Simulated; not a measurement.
# CH6Si: taking an electron away

Aim: the vertical ionisation energy of CH6Si, as cation minus neutral at the neutral's geometry, on several levels, and how well −ε(HOMO) stands in for it.

The runs use an electronic-structure code, Gaussian basis; unrestricted cation, the program's frozen cores in correlated methods.

Plan: UKS PBE-D4/def2-TZVPP; UKS r2SCAN-D4/def2-TZVPP; UKS PBE0-D4/def2-TZVPP; UKS B3LYP-D4/def2-TZVPP; UKS wB97X-V/def2-TZVPP; UKS wB97M-V/def2-TZVPP; UKS B2PLYP/def2-TZVPP; UHF-CCSD(T)/def2-TZVPP; UHF-MP2/def2-QZVPP; extrapolation to the limit; then −ε(HOMO) from the neutral's earlier runs with LDA (SPW92), PBE-D4, revPBE-D4, BLYP-D4, r2SCAN-D4, B97M-V, PBE0-D4, B3LYP-D4, r2SCANh-D4, r2SCAN0-D4, HSE06-D4, BHLYP-D4, CAM-B3LYP-D4, LC-ωPBE, ωB97X-V, ωB97M-V.

1 further run of the same task is left out (it didn't finish).

## (1) Structure used throughout

The geometry comes from an earlier relaxation with PBE0-D4 in a triple-zeta def2 set; it is a stationary point, not always the lowest conformer.

SMILES `C[SiH3]`, 8 atoms, charge 0, spin multiplicity 1.

Atoms are counted from 1 here; the program's logs count them from 0.

Bond lengths: C1–Si2 1.871 Å, C1–H3 1.092 Å, C1–H4 1.092 Å, C1–H5 1.092 Å, Si2–H6 1.488 Å, Si2–H7 1.488 Å, Si2–H8 1.488 Å. Angles: Si2–C1–H3 110.8°, Si2–C1–H4 110.8°, Si2–C1–H5 110.8°, H3–C1–H4 108.1°, H3–C1–H5 108.1°, H4–C1–H5 108.1°, C1–Si2–H6 110.7°, C1–Si2–H7 110.7°, C1–Si2–H8 110.7°, H6–Si2–H7 108.2°, H6–Si2–H8 108.2°, H7–Si2–H8 108.2°.

## (2) Cation, UKS PBE-D4/def2-TZVPP

Contents of in.yaml:

```yaml
crystal:
  periodic: [false, false, false]
  atoms:
    - {symbol: C, position_ang: [-0.169989, 0.232649, -0.947362]}
    - {symbol: Si, position_ang: [0.173933, -0.221708, 0.834524]}
    - {symbol: H, position_ang: [-1.229034, 0.105715, -1.182287]}
    - {symbol: H, position_ang: [0.406739, -0.398799, -1.626717]}
    - {symbol: H, position_ang: [0.098484, 1.273513, -1.140750]}
    - {symbol: H, position_ang: [-0.614764, 0.638065, 1.758206]}
    - {symbol: H, position_ang: [1.616791, -0.045602, 1.153256]}
    - {symbol: H, position_ang: [-0.190161, -1.640832, 1.095229]}
basis:
  gaussian: {orbitals: def2-TZVPP}
total_charge: 1
magnetization: {spin_polarized: true, initial_magnetization: 1}
hamiltonian: {xc: pbe, dispersion: d4}
```

The run is started by

```bash
> dft run in.yaml --threads 4 --pin off --events-out ev --progress --plain --max-ram 10444MiB
```

Further steps of the session: Cation, UKS r2SCAN-D4/def2-TZVPP; Cation, UKS PBE0-D4/def2-TZVPP; Cation, UKS B3LYP-D4/def2-TZVPP; Cation, UKS wB97X-V/def2-TZVPP; Cation, UKS wB97M-V/def2-TZVPP; Cation, UKS B2PLYP (frozen core)/def2-TZVPP; Cation, UHF-CCSD(T)/def2-TZVPP; Cation, UHF-MP2/def2-QZVPP.

**Question.** What will the summary of the whole plan be? Wanted: ionisation energy, CCSD(T)/CBS; nearest functional by difference; nearest −ε(HOMO); −ε(HOMO) of PBE; T1 of the cation.

As calculated:

```
                        quantity               value
  ionisation energy, CCSD(T)/CBS            11.84 eV
nearest functional by difference  ωB97M-V (-0.13 eV)
                nearest −ε(HOMO)  ωB97X-V (-0.18 eV)
                 −ε(HOMO) of PBE             7.91 eV
                T1 of the cation               0.016
```

What this shows: By cation minus neutral, the functionals miss by 0.56 eV at most. −ε(HOMO) of PBE misses by 3.9 eV, since self-interaction lifts the level. Among orbital estimates ωB97X-V comes nearest. Hartree-Fock falls 1.10 eV short, as the neutral has more correlation energy than the cation. The cation may have settled in a state other than its lowest; no search over hole states beyond the program's own was made.

**Sources of the measured values.**

Methylsilane is a symmetric rotor whose threefold axis runs along the C–Si bond. A compilation of rotational spectroscopy gives the rotational constant B, perpendicular to that axis, as 10968.96 MHz [5]. The compiled C–Si bond length is 1.867 Å [4], and the compiled electric dipole moment of the gas-phase molecule is 0.735 D [1].

The gas-phase heat of formation from the elements is listed as −8.0 kcal/mol, a compiled experimental value [3]. For breaking one Si–H bond to give CH₃SiH₂ and H, a reference work lists an enthalpy of 374.9 kJ/mol at 298 K [6]; this is an older value, and later work puts it higher. Zero-point energy, only partly offset by thermal terms, places this enthalpy roughly 20 kJ/mol below the static bond energy.

Fragmentation on ionization was studied in the gas phase by electron impact with the retarding potential difference method. The compiled appearance energies are 11.45 ± 0.05 eV for CH₄Si⁺, formed with loss of H₂, 11.80 ± 0.05 eV for CH₅Si⁺, formed with loss of H, and 14.05 ± 0.05 eV for CH₃Si⁺, formed with loss of H₂ and H [2]. Among these three channels, loss of H₂ thus opens first, 0.35 eV below loss of a hydrogen atom. These energies are onsets of ion formation, not adiabatic reaction energies.

Sources

[1] a printed reference work, on gas-phase electric dipole moments of small molecules
[2] a printed reference work, on ionization and appearance potentials of silicon compounds
[3] a printed reference work, on calculated and experimental heats of formation of molecules
[4] a printed reference work, on pi bonding and geometry of small molecules
[5] a printed reference work, on rotational energy levels of symmetric rotor molecules
[6] a printed reference work, on bond dissociation energies of polyatomic molecules

Time and hardware: 28 of the runs behind this (inputs of 8 atoms) took 0.4 to 16 s of wall time each (median 1.8 s), on 4 threads of Arm Neoverse V2. Of these: BLYP-D4/def2-TZVPP single point, 0.65 s; LC-wPBE/def2-TZVPP single point, 0.75 s; r2SCANh-D4/def2-TZVPP single point, 1.2 s; MP2/def2-QZVPP single point, 3.5 s; PBE0-D4/def2-TZVPP, 11 s; MP2/def2-QZVPP, 16 s. The times give a sense of scale, and aren't a controlled comparison. The hosts were shared with other jobs. The program was a development build.
